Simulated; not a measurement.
**As₂: a ladder of functionals and wavefunction methods**

Aim: compute As₂ with functionals from several rungs and with coupled cluster. The yardstick is the atomisation energy at the CCSD(T) limit.

Program: an electronic-structure code, Gaussian basis. Level of theory: functionals in def2-TZVPP, the program's frozen cores in correlated methods. These are calculated values, not measurements.

Plan: LDA (SPW92), PBE-D4, revPBE-D4, BLYP-D4, r2SCAN-D4, B97M-V, PBE0-D4, B3LYP-D4, r2SCANh-D4, r2SCAN0-D4, HSE06-D4, BHLYP-D4, CAM-B3LYP-D4, LC-ωPBE, ωB97X-V, ωB97M-V, B2PLYP, PBE-QIDH; CCSD(T)/def2-SVP; CCSD(T)/def2-TZVPP; CCSD(T)/def2-QZVPP; extrapolation to the limit; RPA on PBE.

**1. The relaxed structure**

An earlier PBE0-D4 in a triple-zeta def2 set relaxation fixed the geometry.

2 atoms, charge 0, spin multiplicity 1.

Atoms are counted from 1 here; the program's logs count them from 0.

Bond lengths: As1–As2 2.089 Å.

**2. LDA**

This LDA is Slater exchange with PW92 correlation.

in.yaml reads:

```yaml
crystal:
  periodic: [false, false, false]
  atoms:
    - {symbol: As, position_ang: [-0.000000, 0.000000, 0.002497]}
    - {symbol: As, position_ang: [0.000000, -0.000000, 2.091473]}
basis:
  gaussian: {orbitals: def2-TZVPP}
hamiltonian: {xc: lda}
output: {orbitals: {seedname: orbitals}}
```

Launch:

```sh
$ dft run in.yaml --threads 4 --pin off --events-out ev --progress --plain --max-ram 10444MiB
```

Further steps of the session: PBE-D4 (GGA); revPBE-D4 (GGA); BLYP-D4 (GGA); r2SCAN-D4 (meta-GGA); B97M-V (meta-GGA); PBE0-D4 (hybrid); B3LYP-D4 (hybrid); r2SCANh-D4 (hybrid); r2SCAN0-D4 (hybrid); HSE06-D4 (hybrid); BHLYP-D4 (hybrid); CAM-B3LYP-D4 (range-separated); LC-ωPBE (range-separated); ωB97X-V (range-separated); ωB97M-V (range-separated); B2PLYP (double hybrid); PBE-QIDH (double hybrid); CCSD(T) in def2-SVP; CCSD(T) in def2-TZVPP; CCSD(T) in def2-QZVPP; RPA on PBE orbitals.

**Question.** What will the summary of the whole plan be? Wanted: atomisation energy, CCSD(T)/CBS; farthest beyond LDA; mean size of error, GGA; mean size of error, meta-GGA; mean size of error, hybrid; mean size of error, range-separated; mean size of error, double hybrid; gap, smallest and largest; T1 diagnostic.

The runs gave:

| quantity | value |
| --- | --- |
| atomisation energy, CCSD(T)/CBS | 4.023 eV |
| functionals within 0.040 eV (1.0 %) | revPBE-D4, B97M-V, ωB97X-V, B2PLYP |
| farthest beyond LDA | LC-ωPBE (-0.859 eV) |
| mean size of error, GGA | 0.252 eV |
| mean size of error, meta-GGA | 0.058 eV |
| mean size of error, hybrid | 0.302 eV |
| mean size of error, range-separated | 0.342 eV |
| mean size of error, double hybrid | 0.199 eV |
| gap, smallest and largest | 3.15 eV (BLYP-D4), 9.18 eV (LC-ωPBE) |
| T1 diagnostic | 0.0122 |
| triples share of the correlation energy | 5.1 % |

In words: The LDA atomisation energy is off by 1.331 eV (33 %): it overbinds. PBE-D4 is off by +0.294 eV. Double hybrids carry the basis error of their MP2 part in triple zeta, and no dispersion term here, so their miss is partly the set-up's. Taken by rung, meta-GGA functionals do best (0.058 eV on average) and range-separated ones worst beyond LDA (0.342 eV). RPA and LDA stand outside this count. Misses under about 0.040 eV are within the doubt on the reference itself, which lacks core-valence correlation, relativity and higher excitations, and its outer-core shells are covered unevenly. Hartree-Fock recovers 13 % of the binding; the rest is correlation. CCSD(T) in def2-SVP is off by -0.915 eV, which most functionals beat. Orbital gaps span 3.1 to 9.2 eV; exact exchange widens them. The restricted reference is unstable towards a spin-broken one. Correlated methods include outer-core shells of As, which these sets cover unevenly.

**Sources of the measured values.**

The values describe the free arsenic dimer and come from reference works. For the ground state, X ¹Σg⁺, the compiled equilibrium bond length is 2.103 Å [1] and the compiled harmonic frequency ωe is 429.6 cm⁻¹ [1]. Both refer to the minimum of the potential curve, so a computed bond length and harmonic frequency can be set directly beside them.

The dissociation energy is given as 3.96 eV [1], 91 kcal/mol [3] and 91.6 kcal/mol [4], the last being an old compiled value. The three agree to within 1 kcal/mol, but reference works often draw on the same measurements, so this need not be independent confirmation. The energy is that of breaking the whole triple bond, and the separated atoms have to be computed in their spin-polarised quartet ground state.

The first ionisation potential is compiled as 9.69 eV [2]. It is a difference in total energy between cation and molecule, not an orbital energy.

The enthalpy of formation of the gas from the elements is listed as 53.30 kcal/mol at 0 K [5] and 53.1 kcal/mol at 298.15 K [5]. These are old values and later evaluations are lower, so neither is a sound benchmark. The comparison would also test the description of solid arsenic, the reference state, as much as that of the molecule.

Sources

[1] a printed reference work, on molecular orbitals and spectroscopic parameters of dimers
[2] a printed reference work, on ionic radii, ionisation potentials and electron affinities
[3] a printed reference work, on polar covalent bond energies of small molecules
[4] a printed reference work, on covalent bond energies and electronegativity of elements
[5] a printed reference work, on standard thermochemical data for arsenic and barium compounds

Time and hardware: 22 of the runs behind this (inputs of 2 atoms) needed 0.35 to 7 s of wall time each (median 0.69 s), on 4 threads of Arm Neoverse V2. For example: BLYP-D4/def2-TZVPP single point, 0.35 s; LC-wPBE/def2-TZVPP single point, 0.5 s; BHLYP-D4/def2-TZVPP single point, 0.6 s; r2SCANh-D4/def2-TZVPP single point, 1 s; wB97X-V/def2-TZVPP single point, 1.2 s; CCSD(T)/def2-QZVPP single point, 7 s. The times give a sense of scale, and aren't a controlled comparison. The hosts were shared, and the program was a development build.
